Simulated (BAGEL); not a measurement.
# A workflow on SiH4 (silane)

Wanted: the energy (HF/cc-pVDZ), then a single-point energy (NEVPT2(2,2)/cc-pVDZ), then a single-point energy (CASPT2(2,2)/cc-pVDZ) of SiH4 (silane). 

Program for the calculation: BAGEL 1.2.2.

1 further run of the same task is left out (set aside as unsound or not needed).

**Experimental background.**

All values here are for the gas-phase molecule and come from reference works, so they suit general comparison rather than fine tests. The Si–H bond length is given as 1.480 ± 0.005 Å [3], with 1.479 Å [1] and 1.481 Å [2] beside it.

The vibrational fundamentals include the symmetric stretch ν₁ (a₁) at 2187.0 cm⁻¹, the antisymmetric stretch ν₃ (t₂) at 2190.6 cm⁻¹ and the bend ν₄ (t₂) at 914.2 cm⁻¹ [7]. Anharmonicity puts the observed stretches roughly 80 cm⁻¹ below harmonic frequencies, far more than the gap between the two.

The standard enthalpy of formation of the gas is 34.3 kJ/mol [4]; another compilation gives 8.2 kcal/mol at 298.15 K [6], which is the same value within rounding. Relative to a static reaction energy from solid silicon and H₂, zero-point motion raises the enthalpy by about 20 kJ/mol, and thermal terms at room temperature lower it by about 10 kJ/mol.

The first ionisation energy is 11.00 ± 0.02 eV [10]. This corresponds to the adiabatic threshold; vertical ionisation lies more than 1 eV higher, because the cation distorts strongly from the tetrahedral shape.

For the Si 2p core level, Rydberg series limits in soft X-ray absorption lie at 107.2 eV (2p₃/₂) and 107.8 eV (2p₁/₂) [9]. The difference of 0.6 eV is the spin-orbit splitting. Photoelectron spectroscopy gives a Si 2p binding energy of 107.1 eV [12], slightly below both limits.

Gas-kinetic measurements give Arrhenius activation energies for hydrogen abstraction. For attack by CF₃ they are 4.9 kcal/mol with SiH₄ and 6.0 kcal/mol with SiD₄; for CH₃ they are 6.9 and 8.2 kcal/mol [8]. Deuteration thus raises the activation energy by 1.1 and 1.3 kcal/mol, in the direction expected from the lower zero-point energy of the Si–D bond. These are fitted rate parameters, not classical barrier heights.

The remaining values are less secure. The bend ν₂ (e) is listed at 974.6 cm⁻¹ [7], a little above the usual value of about 970 cm⁻¹. Stretching frequencies of 2180 cm⁻¹ (symmetric) and 2183 cm⁻¹ (antisymmetric) [1] are old and several cm⁻¹ too low. A formation enthalpy of 30.54 kJ/mol [5] is likewise an older figure, below the now usual 34 kJ/mol. The average dipole polarizability of 5.44 × 10⁻²⁴ cm³ [11] is unusually high, the usual value being about 4.8 × 10⁻²⁴ cm³.

Sources

[1] a printed reference work, on XH stretching frequencies of simple hydrides
[2] a printed reference work, on equilibrium geometries of small hydride molecules
[3] a printed reference work, on bond lengths and angles of inorganic molecules
[4] a printed reference work, on standard thermodynamic data of inorganic substances
[5] a printed reference work, on standard thermochemical data of inorganic and organic substances
[6] a printed reference work, on standard thermochemical properties of inorganic compounds
[7] a printed reference work, on vibrational frequencies of small polyatomic molecules
[8] a printed reference work, on gas-phase hydrogen abstraction by radicals from silanes
[9] a printed reference work, on synchrotron absorption and photoionization spectroscopy of molecules
[10] a printed reference work, on ionisation energies of gas-phase atoms and small molecules
[11] a printed reference work, on average electric dipole polarizabilities of molecules
[12] a printed reference work, on core-level binding energies from photoelectron spectroscopy

The runs below aren't set against these values.

**1. The system as given**

SiH4 has 5 atoms, charge 0, and is taken as a singlet. As SMILES, `[SiH4]`. The Si1–H5 distance was set to 1.707 Å, away from the relaxed value.

Bond lengths: Si1–H2 1.485 Å, Si1–H3 1.485 Å, Si1–H4 1.485 Å. Angles: H2–Si1–H3 109.5°, H2–Si1–H4 109.5°, H3–Si1–H4 109.5°. A long bond or contact: Si1–H5 1.707 Å.

**2. A single-point energy at HF/cc-pVDZ (density fitting with svp-jkfit) (run 1)**

File input.json:

```json
{ "bagel" : [

{
  "title" : "molecule",
  "basis" : "cc-pvdz.json",
  "df_basis" : "svp-jkfit",
  "angstrom" : "true",
  "geometry" : [
    { "atom" : "Si", "xyz" : [      -0.070265,      -0.207541,       0.039509 ] },
    { "atom" : "H", "xyz" : [       0.897335,      -0.895941,       0.930509 ] },
    { "atom" : "H", "xyz" : [      -1.401265,      -0.162641,       0.695609 ] },
    { "atom" : "H", "xyz" : [      -0.175365,      -0.947841,      -1.242991 ] },
    { "atom" : "H", "xyz" : [       0.468500,       1.383800,      -0.264200 ] }
  ]
},

{ "title" : "hf" },

{ "title" : "print", "file" : "orbitals.molden", "orbitals" : "true" }

]}
```

The basis set cc-pVDZ is read from a file made from the Basis Set Exchange's data (not shown).

Launch:

```sh
BAGEL_NUM_THREADS=1 BAGEL input.json > input.out
```

The log of the run:

```text
* using 1 threads per process

  ===============================================================
  ===============================================================

  *** Geometry ***

  { "atom" : "Si", "xyz" : [     -0.132782,     -0.392196,      0.074661 ] },
  { "atom" : "H", "xyz" : [      1.695717,     -1.693083,      1.758407 ] },
  { "atom" : "H", "xyz" : [     -2.648007,     -0.307347,      1.314511 ] },
  { "atom" : "H", "xyz" : [     -0.331392,     -1.791160,     -2.348913 ] },
  { "atom" : "H", "xyz" : [      0.885337,      2.615003,     -0.499266 ] },

  Number of auxiliary basis functions:      200

  Since a DF basis is specified, we compute 2- and 3-index integrals:
    o Being stored without compression. Storage requirement is 0.002 GB

  Number of basis functions:       38
  Number of electrons      :       18

    * METHOD: MOLECULE                             0.03

  *** RHF ***

  === Nuclear Repulsion ===
    20.5733653411

      * DIIS with orbital gradients will be used.

  === RHF iteration (cc-pvdz.json) ===
      0       -291.19986928          0.01105123           0.00
      1       -291.22762712          0.00351550           0.00
      2       -291.22996981          0.00046468           0.00
      3       -291.23001859          0.00007200           0.00
      4       -291.23002043          0.00000817           0.00
      5       -291.23002045          0.00000065           0.00
      6       -291.23002045          0.00000009           0.00
      7       -291.23002045          0.00000001           0.00
      8       -291.23002045          0.00000000           0.00
    * SCF iteration converged.

    * Permanent dipole moment:
           (    0.048305,     0.142687,    -0.026997) a.u.

    * METHOD: HF                                   0.05

    * METHOD: PRINT                                0.00

  ===============================================================
```

Wall time 0.2 s (1 thread of Arm Neoverse V2, shared host).

**3. A single-point energy at NEVPT2(2,2)/cc-pVDZ (density fitting with svp-jkfit) (run 2)**

File calc.json:

```json
{ "bagel": [

{
  "title": "molecule",
  "basis": "cc-pvdz.json",
  "df_basis": "svp-jkfit",
  "angstrom": true,
  "geometry": [
    { "atom": "Si", "xyz": [      -0.070265,      -0.207541,       0.039509 ] },
    { "atom": "H", "xyz": [       0.897335,      -0.895941,       0.930509 ] },
    { "atom": "H", "xyz": [      -1.401265,      -0.162641,       0.695609 ] },
    { "atom": "H", "xyz": [      -0.175365,      -0.947841,      -1.242991 ] },
    { "atom": "H", "xyz": [       0.468500,       1.383800,      -0.264200 ] }
  ]
},

{ "title": "hf" },

{ "title": "nevpt2", "nstate": 1, "nact": 2, "nclosed": 8, "active": [9, 10], "maxiter": 200, "natocc": true, "ncore": 5 },

{ "title": "print", "file": "orbitals.molden", "orbitals": true }

]}
```

The basis set cc-pVDZ is read from a file made from the Basis Set Exchange's data (not shown).

Launch:

```sh
BAGEL_NUM_THREADS=1 BAGEL calc.json > calc.out
```

The log of the run:

```text
* using 1 threads per process

  ===============================================================
  ===============================================================

  *** Geometry ***

  { "atom" : "Si", "xyz" : [     -0.132782,     -0.392196,      0.074661 ] },
  { "atom" : "H", "xyz" : [      1.695717,     -1.693083,      1.758407 ] },
  { "atom" : "H", "xyz" : [     -2.648007,     -0.307347,      1.314511 ] },
  { "atom" : "H", "xyz" : [     -0.331392,     -1.791160,     -2.348913 ] },
  { "atom" : "H", "xyz" : [      0.885337,      2.615003,     -0.499266 ] },

  Number of auxiliary basis functions:      200

  Since a DF basis is specified, we compute 2- and 3-index integrals:
    o Being stored without compression. Storage requirement is 0.002 GB

  Number of basis functions:       38
  Number of electrons      :       18

    * METHOD: MOLECULE                             0.03

  *** RHF ***

  === Nuclear Repulsion ===
    20.5733653411

      * DIIS with orbital gradients will be used.

  === RHF iteration (cc-pvdz.json) ===
      0       -291.19986928          0.01105123           0.00
      1       -291.22762712          0.00351550           0.00
      2       -291.22996981          0.00046468           0.00
      3       -291.23001859          0.00007200           0.00
      4       -291.23002043          0.00000817           0.00
      5       -291.23002045          0.00000065           0.00
      6       -291.23002045          0.00000009           0.00
      7       -291.23002045          0.00000001           0.00
      8       -291.23002045          0.00000000           0.00
    * SCF iteration converged.

    * Permanent dipole moment:
           (    0.048305,     0.142687,    -0.026997) a.u.

    * METHOD: HF                                   0.05

    * freezing 5 orbitals
  ---------------------------
      CASSCF calculation
  ---------------------------

    ==== Active orbitals : =====
         Orbital 9
         Orbital 10
    ============================

    * nstate   :      1
    * nclosed  :      8
    * nact     :      2
    * nvirt    :     28
  === CASSCF iteration (cc-pvdz.json) ===

    * Using the second-order algorithm

      0  0      -291.23326999     1.37e-03      0.00

      1  0      -291.24605987     1.91e-03      0.02

      2  0      -291.24745814     3.47e-04      0.02

      3  0      -291.24749481     9.67e-05      0.02

      4  0      -291.24749603     2.54e-05      0.02

      5  0      -291.24749609     6.26e-06      0.02

      6  0      -291.24749609     1.50e-06      0.02

      7  0      -291.24749609     3.53e-07      0.02

      8  0      -291.24749609     8.29e-08      0.02

      9  0      -291.24749609     1.94e-08      0.02

     10  0      -291.24749609     4.56e-09      0.02

    * Second-order optimization converged. *

     guess   0:   closed 1.                   open ..

  === FCI iteration ===

      0  0      -291.22969226     6.89e-02      0.00
      1  0      -291.24748459     1.38e-03      0.00
      2  0 *    -291.24749609     2.31e-16      0.00

     * ci vector, state   0, <S^2> = 0.0000
       2.     0.9917469921
       .2    -0.1282103884

  === DF-NEVPT2 calculation ===

    * 3-index integral transformation done
    * assembly done

      NEVPT2 correlation energy:   -0.1007512880      0.01

          (+0)     -0.0744444531
          (+0)'    -0.0033466182
          (+1)     -0.0030857627
          (+1)'    -0.0000000000
          (+2)     -0.0001671545
          (-1)     -0.0113856659
          (-1)'     0.0000000000
          (-2)     -0.0083216336

      NEVPT2 total energy:       -291.3482473822

    * METHOD: NEVPT2                               0.22

    * METHOD: PRINT                                0.00

  ===============================================================
```

Wall time 0.43 s (1 thread of Arm Neoverse V2, shared host).

**4. A single-point energy at CASPT2(2,2)/cc-pVDZ (density fitting with svp-jkfit) (run 3)**

File job.json:

```json
{ "bagel" : [

{
  "title" : "molecule",
  "basis" : "cc-pvdz.json",
  "df_basis" : "svp-jkfit",
  "angstrom" : true,
  "geometry" : [
    { "atom" : "Si", "xyz" : [      -0.070265,      -0.207541,       0.039509 ] },
    { "atom" : "H", "xyz" : [       0.897335,      -0.895941,       0.930509 ] },
    { "atom" : "H", "xyz" : [      -1.401265,      -0.162641,       0.695609 ] },
    { "atom" : "H", "xyz" : [      -0.175365,      -0.947841,      -1.242991 ] },
    { "atom" : "H", "xyz" : [       0.468500,       1.383800,      -0.264200 ] }
  ]
},

{ "title" : "hf" },

{ "title" : "casscf", "nstate" : 1, "nact" : 2, "nclosed" : 8, "nspin" : 0, "active" : [9, 10], "maxiter" : 200, "natocc" : true },

{ "title" : "print", "file" : "orbitals.molden", "orbitals" : true },

{ "title" : "smith", "method" : "caspt2", "ms" : true, "xms" : true, "sssr" : true, "shift" : 0.2, "shift_imag" : true, "ncore" : 5 }

]}
```

The basis set cc-pVDZ is read from a file made from the Basis Set Exchange's data (not shown).

Launch:

```sh
BAGEL_NUM_THREADS=1 BAGEL job.json > job.out
```

The log of the run:

```text
* using 1 threads per process

  ===============================================================
  ===============================================================

  *** Geometry ***

  { "atom" : "Si", "xyz" : [     -0.132782,     -0.392196,      0.074661 ] },
  { "atom" : "H", "xyz" : [      1.695717,     -1.693083,      1.758407 ] },
  { "atom" : "H", "xyz" : [     -2.648007,     -0.307347,      1.314511 ] },
  { "atom" : "H", "xyz" : [     -0.331392,     -1.791160,     -2.348913 ] },
  { "atom" : "H", "xyz" : [      0.885337,      2.615003,     -0.499266 ] },

  Number of auxiliary basis functions:      200

  Since a DF basis is specified, we compute 2- and 3-index integrals:
    o Being stored without compression. Storage requirement is 0.002 GB

  Number of basis functions:       38
  Number of electrons      :       18

    * METHOD: MOLECULE                             0.03

  *** RHF ***

  === Nuclear Repulsion ===
    20.5733653411

      * DIIS with orbital gradients will be used.

[... 6 lines left out ...]
    * SCF iteration converged.
[... 1 line left out ...]
    * Permanent dipole moment:
[... 27 lines left out ...]
    * Second-order optimization converged. *
[... 9 lines left out ...]
     * ci vector, state   0, <S^2> = 0.0000
[... 16 lines left out ...]
    * Zeroth order energy : state  0       -0.9099691817
[... 3 lines left out ...]
      -------------------------------------------  CASPT2 iteration  ---------------------------------------------------
       #      aibj      arbs      arbi      airj      risj      airs      arst      rist         Etot      error   time
      ------------------------------------------------------------------------------------------------------------------

       0  -0.07435  -0.01012  -0.01159  -0.00342  -0.00025  -0.00289  -0.00000  -0.00000   -0.1026210  0.0020386   0.01
       1  -0.07445  -0.01016  -0.01163  -0.00352  -0.00028  -0.00297   0.00000  -0.00000   -0.1030030  0.0003807   0.01
       2  -0.07446  -0.01016  -0.01164  -0.00352  -0.00028  -0.00297  -0.00000  -0.00000   -0.1030162  0.0000879   0.01
       3  -0.07445  -0.01016  -0.01164  -0.00352  -0.00028  -0.00297  -0.00000  -0.00000   -0.1030168  0.0000176   0.01
       4  -0.07445  -0.01016  -0.01164  -0.00352  -0.00028  -0.00297   0.00000  -0.00000   -0.1030168  0.0000029   0.01
       5  -0.07445  -0.01016  -0.01164  -0.00352  -0.00028  -0.00297  -0.00000  -0.00000   -0.1030168  0.0000004   0.01

      ------------------------------------------------------------------------------------------------------------------

    * CASPT2 energy : state  0     -291.3513564918
        w/o shift correction       -291.3505129167
        reference weight              0.9575745641

    * METHOD: SMITH                                0.05

  ===============================================================
```

It took 0.46 s on 1 thread of Arm Neoverse V2, shared host.

**5. What came out**

| quantity | value |
| --- | --- |
| run 1, HF/cc-pVDZ: total energy | -291.23002 Eh |
| run 1, HF/cc-pVDZ: dipole moment | 0.39 D |
| run 1, HF/cc-pVDZ: HOMO energy | -12.31 eV |
| run 1, HF/cc-pVDZ: LUMO energy | 4.00 eV |
| run 1, HF/cc-pVDZ: HOMO–LUMO gap | 16.31 eV |
| run 2, NEVPT2(2,2)/cc-pVDZ: total energy | -291.34825 Eh |
| run 3, CASPT2(2,2)/cc-pVDZ: total energy | -291.35136 Eh |
